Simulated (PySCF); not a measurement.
**InCl (SMILES [Cl][In]): B2PLYP/STO-3G**

Aim: the vertical singlet–triplet gap of InCl at B2PLYP/STO-3G, from 2 runs. 

The results are computed with PySCF 2.14.0.

7 further runs of the same task are left out: 7 set aside as unsound or not needed.

**What is known from experiment.**

These values, all taken from reference works, describe free InCl in the gas phase, not solid indium(I) chloride. In the ¹Σ ground state the bond length is 2.4012 Å [4]. Microwave spectroscopy gives Bₑ = 0.1090580 cm⁻¹ for ¹¹⁵In³⁵Cl in the X ¹Σ⁺ state [3], which corresponds to the same bond length. The harmonic wavenumber ωₑ of that state, from electronic band spectra, is 317.4 cm⁻¹ [3], to be compared with a computed harmonic value. In the excited A ³Π₀⁺ state the bond is shorter and stiffer: band spectra give rₑ = 2.333 Å, Bₑ = 0.1155 cm⁻¹ and ωₑ = 340.3 cm⁻¹ [3].

The dissociation energy D₀ of ¹¹⁵In³⁵Cl is given as 428 kJ/mol [1] and, from thermochemical data with spectroscopic evidence, as 4.44 eV [3], which is the same energy in other units. Another compilation gives 435 kJ/mol for the bond strength [2]. The difference of 7 kJ/mol is smaller than the effect of spin-orbit coupling, which lowers the separated atoms, chiefly indium, more than the molecule. A calculation that omits it overestimates the dissociation energy by roughly 20 kJ/mol (0.2 eV), before any other error.

The first ionisation energy is listed as 9.51 eV, a value that its source marks as less certain [6], while photoelectron spectroscopy gives a vertical value of 9.75 eV [3]. The latter is the one to set beside an energy difference computed at the geometry of the neutral molecule. In the ultraviolet, molecular absorption spectrometry uses a wavelength of 267.2 nm [5].

Microwave spectroscopy gives nuclear quadrupole coupling constants e²Qq of −657 MHz at indium and −13.7 MHz at chlorine [7]. A second compilation lists 657.48 MHz for ¹¹⁵In [8], which matches the microwave result in magnitude but not in sign, and is best read as a magnitude. The chlorine coupling is far weaker than in a free chlorine atom, as expected for a strongly ionic bond.

Sources

[1] a printed reference work, on Group 13 diatomic hydrides and halides
[2] a printed reference work, on melting points, boiling points and bond dissociation energies
[3] a printed reference work, on spectroscopic constants of diatomic indium halides
[4] a printed reference work, on bond properties of heteronuclear diatomic molecules
[5] a printed reference work, on molecular absorption spectrometry of diatomic metal halides
[6] a printed reference work, on gas-phase ionization energies and ion thermochemistry of chlorine compounds
[7] a printed reference work, on nuclear quadrupole coupling in group III compounds
[8] a printed reference work, on nuclear quadrupole resonance data for metal compounds

This is context; the session makes no direct comparison.

## Step 1: The structure to begin with

The species is InCl (2 atoms), meant as a singlet with charge 0. As SMILES, `[Cl][In]`. The coordinates come from a PBE0-D4/def2-TZVP relaxation.

Bond lengths: Cl1–In2 2.414 Å.

## Step 2: A single-point energy at B2PLYP/STO-3G

input.py

```python
from pyscf import gto, dft, mp

mol = gto.M(
    atom='''
Cl     0.000000     0.000000    -0.013930
In     0.000000     0.000000     2.399590
''',
    verbose=3,
    spin=0,
    max_memory=1860,
    basis='sto-3g',
)

myscf = dft.RKS(mol, xc='0.53*HF + 0.47*B88, 0.73*LYP')
myscf.conv_tol = 1e-10
myscf.grids.level = 5
myscf.kernel()
if not myscf.converged:
    myscf = myscf.newton().run(myscf.mo_coeff, myscf.mo_occ)

pt = mp.MP2(myscf, frozen=23).run()
etot = myscf.e_tot + 0.27 * pt.e_corr
print('PT2 part  %.8f' % (0.27 * pt.e_corr))
print('Final energy', etot)
```

Launch:

```
OMP_NUM_THREADS=1 python input.py
```

Standard output:

```text
converged SCF energy = -6139.45321862102
E(RMP2) = -6139.49060201992  E_corr = -0.0373833989029315
E(SCS-RMP2) = -6139.4948338916  E_corr = -0.0416152705851471
PT2 part  -0.01009352
Final energy -6139.463312138722
```

It took 2.7 s on 1 thread of Arm Neoverse V1, shared host; peak memory 0.24 GiB.

## Step 3: The triplet, same level

job.py

```python
from pyscf import gto, dft, mp

mol = gto.Mole()
mol.atom = '''
Cl     0.000000     0.000000    -0.026324
In     0.000000     0.000000     4.534568
'''
mol.spin = 2
mol.charge = 0
mol.verbose = 3
mol.unit = 'bohr'
mol.basis = 'sto-3g'
mol.max_memory = 1860
mol.build()

mf = dft.UKS(mol, xc='0.53*HF + 0.47*B88, 0.73*LYP')
mf.conv_tol = 1e-10
mf.grids.level = 5
mf.kernel()
if not mf.converged:
    mf = mf.newton().run(mf.mo_coeff, mf.mo_occ)

pt = mp.MP2(mf, frozen=23).run()
etot = mf.e_tot + 0.27 * pt.e_corr
print('PT2 part  %.8f' % (0.27 * pt.e_corr))
print('Final energy', etot)
```

Launch:

```
OMP_NUM_THREADS=1 python job.py
```

Standard output:

```text
WARN: HOMO -0.315711068080622 >= LUMO -0.551187923802916

converged SCF energy = -6139.34616250595  <S^2> = 2.0011456  2S+1 = 3.0007636
E(UMP2) = -6139.36197052152  E_corr = -0.0158080155632901
E(SCS-UMP2) = -6139.36298468  E_corr = -0.0168221740470412
PT2 part  -0.00426816
Final energy -6139.350430670154
```

Wall time 4.8 s (1 thread of Arm Neoverse V1, shared host); peak memory 0.24 GiB.

## Step 4: Results

Level: B2PLYP/STO-3G, 23 core orbitals frozen.

| quantity | value |
| --- | --- |
| singlet: total energy | -6139.46331 Eh |
| singlet: dipole moment (SCF part) | 3.50 D |
| singlet: HOMO energy (SCF part's orbitals) | -4.35 eV |
| singlet: LUMO energy (SCF part's orbitals) | 3.12 eV |
| singlet: HOMO–LUMO gap (SCF part's orbitals) | 7.47 eV |
| triplet: total energy | -6139.35043 Eh |
| triplet: dipole moment (SCF part) | 4.70 D |
| triplet: HOMO energy (SCF part's orbitals) (highest over α and β) | -1.48 eV |
| triplet: LUMO energy (SCF part's orbitals) (lowest over α and β) | 0.15 eV |
| triplet: ⟨S²⟩ | 2.001 |
| vertical energy of the triplet above the singlet | 3.072 eV |

**Reading.** At this shape the triplet lies 3.07 eV (71 kcal/mol) above the singlet. In a minimal basis such a difference can be off by several eV, whatever the method. Relativity is left out (singlet) although the molecule holds a heavy atom. Relativity is left out (triplet) although the molecule holds a heavy atom.
